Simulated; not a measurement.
# BCCD(T)/STO-3G run of NClO (nitrosyl chloride)

Aim: the vertical ionisation energy of NClO (nitrosyl chloride) at BCCD(T)/STO-3G, from 2 runs. 

The results are computed with an electronic-structure code.

51 further runs of the same task are left out: 3 that didn't finish, 48 set aside as unsound or not needed.

**Experimental background.**

Nitrosyl chloride is a bent triatomic molecule in which nitrogen is the central atom, bonded to oxygen and to chlorine. The properties below refer to the gas and are compiled values from reference works.

The Cl–N–O angle is 113.3° in the r0 structure, which is an effective geometry for the ground vibrational level [6]. The rotational constants of that level are A0 = 2.849 cm⁻¹, B0 = 0.191 cm⁻¹ and C0 = 0.179 cm⁻¹ [6]. Since B0 and C0 differ by only 0.012 cm⁻¹ while A0 is some fifteen times larger, the molecule is a near-prolate asymmetric top. Its total dipole moment is 1.9 D [5], and its first ionisation energy is 10.87 ± 0.01 eV [4].

The enthalpy of formation of the gas from the elements is 51.71 kJ/mol at 298.15 K [1]; a second work lists the standard value as 51.7 kJ/mol [3]. For the ideal gas at 0 K it is 12.83 ± 0.2 kcal/mol [2], or about 54 kJ/mol. The difference of about 2 kJ/mol between the two temperatures is in line with the heat contents involved, as the elements together take up slightly more heat on warming than the compound does. Zero-point motion makes the 0 K enthalpy higher, by roughly 0.7 kcal/mol, than the static energy difference between the molecule and its elements.

Sources

[1] a printed reference work, on standard thermodynamic data of inorganic substances
[2] a printed reference work, on enthalpies of formation of small gas molecules
[3] a printed reference work, on standard thermodynamic properties of inorganic substances
[4] a printed reference work, on gas-phase ionization energies and ion thermochemistry of chlorine compounds
[5] a printed reference work, on dielectric and surface properties of inorganic substances
[6] a printed reference work, on rotational constants and geometry of small molecules

This is context; the session makes no direct comparison.

### Step 1. The system as given

NClO: 3 atoms, total charge 0, spin state singlet. As SMILES, `O=NCl`. The shape is that of a GFN2-xTB optimisation.

Bond lengths: O1–N2 1.163 Å, N2–Cl3 1.793 Å. Angles: O1–N2–Cl3 115.6°.

### Step 2. A single-point energy at BCCD(T)/STO-3G

The input, job.yaml:

```yaml
crystal:
  periodic: [false, false, false]
  atoms:
    - {symbol: O, position_ang: [0.995450, -0.326040, 0.512650]}
    - {symbol: "N", position_ang: [0.005860, -0.551390, -0.056070]}
    - {symbol: Cl, position_ang: [-1.001310, 0.877440, -0.456580]}
basis:
  gaussian: {orbitals: STO-3G}
correlation: {method: bccd_t, frozen_orbitals: {Cl: 5, "N": 1, O: 1}}
accuracy: high
scf: {omitted_lower_state_checks: [cluster_reference, increment]}
```

The run is started by

```bash
$ dft run job.yaml --threads 1 --pin off --max-ram 2610MiB --events-out events.jsonl --progress --plain --runs-dir runs
```

The log of the run, cut to the lines that bear on the results:

```text
Warning: RAYON_NUM_THREADS=1 ignored (pool sized by the plan → 1); use --threads N
Functional definition: HF
  name "HF"
[...]
328 factors; integrals over basis functions are off by at most 3.2e-8 eV
[...]
mean field -15838.83660605 eV, -582.0665093234 hartree, gradient 1.4e-8 eV, S^2 0.000000; 0 other end points of the search recorded, 0 dependent functions left out; unrestricted orbitals would lower it
7 core orbitals not correlated: weight in the atoms' cores, before any rotation towards them, 1.000 or more for the frozen orbitals, at most 0.000 for the correlated occupied ones
reference -15838.83660605 eV, -582.0665093234 hartree; 9, 9 occupied and 3, 3 virtual orbitals, 328 factors
second order -3.90025058 eV of doubles, -0.00000000 eV of singles
cycle   1  -4.03895066 eV  change   -1.4e-1 eV  update   9.6e-2
[...]
cycle  22  -4.31381242 eV  change   6.4e-10 eV  update   2.0e-9
perturbative correction -0.22354024 eV, -0.0082149524 hartree
Total energy: -15843.37395872 eV, -582.2332539583 hartree
Checks for a lower state left out: cluster_reference, increment
```

Run time: 0.26 s. Hardware: 1 thread of Arm Neoverse V1, shared host.

### Step 3. The doublet cation, same level

The input, molecule.yaml:

```yaml
crystal:
  periodic: [false, false, false]
  atoms:
    - {symbol: O, position_ang: [0.995450, -0.326040, 0.512650]}
    - {symbol: N, position_ang: [0.005860, -0.551390, -0.056070]}
    - {symbol: Cl, position_ang: [-1.001310, 0.877440, -0.456580]}
basis:
  gaussian:
    orbitals: STO-3G
total_charge: 1
magnetization:
  spin_polarized: true
  initial_magnetization: 1
correlation:
  method: bccd_t
  frozen_orbitals: {Cl: 5, "N": 1, O: 1}
accuracy: high
scf:
  omitted_lower_state_checks: [cluster_reference, increment]
```

The run is started by

```bash
$ dft run molecule.yaml --threads 1 --pin off --max-ram 2610MiB --events-out events.jsonl --progress --plain --runs-dir runs
```

The log of the run:

```text
Warning: RAYON_NUM_THREADS=1 ignored (pool sized by the plan → 1); use --threads N
[... 18 lines left out ...]
7 core orbitals not correlated: weight in the atoms' cores, before any rotation towards them, 1.000 or more for the frozen orbitals, at most 0.000 for the correlated occupied ones
[... 36 lines left out ...]
Total energy: -15834.82997769 eV, -581.9192684468 hartree
Checks for a lower state left out: cluster_reference, increment
```

It took 1.1 s on 1 thread of Arm Neoverse V1, shared host.

### Step 4. Summary of results

At BCCD(T)/STO-3G, 7 core orbitals frozen:

```
                                                   quantity          value
                                 singlet NClO: total energy  -582.23325 Eh
  singlet NClO: correlation energy (7 core orbitals frozen)     -166.7 mEh
                               singlet NClO: (T) correction      -8.21 mEh
                               doublet cation: total energy  -581.91927 Eh
doublet cation: correlation energy (7 core orbitals frozen)     -178.6 mEh
                             doublet cation: (T) correction      -7.48 mEh
          doublet cation: ⟨S²⟩ of the reference determinant          1.054
         vertical ionisation energy (to the doublet cation)       8.544 eV
```

**Reading.** Removing an electron at fixed nuclei costs 8.54 eV (197 kcal/mol). In a minimal basis such a difference can be off by several eV, whatever the method. The restricted solution (singlet NClO) is unstable to spin breaking: an unrestricted one lies lower. The triples (singlet NClO) make up 4.9 % of the correlation energy. ⟨S²⟩ (doublet cation) is 1.05 where a pure doublet has 0.75: the reference is spin-contaminated. The triples (doublet cation) make up 4.2 % of the correlation energy.
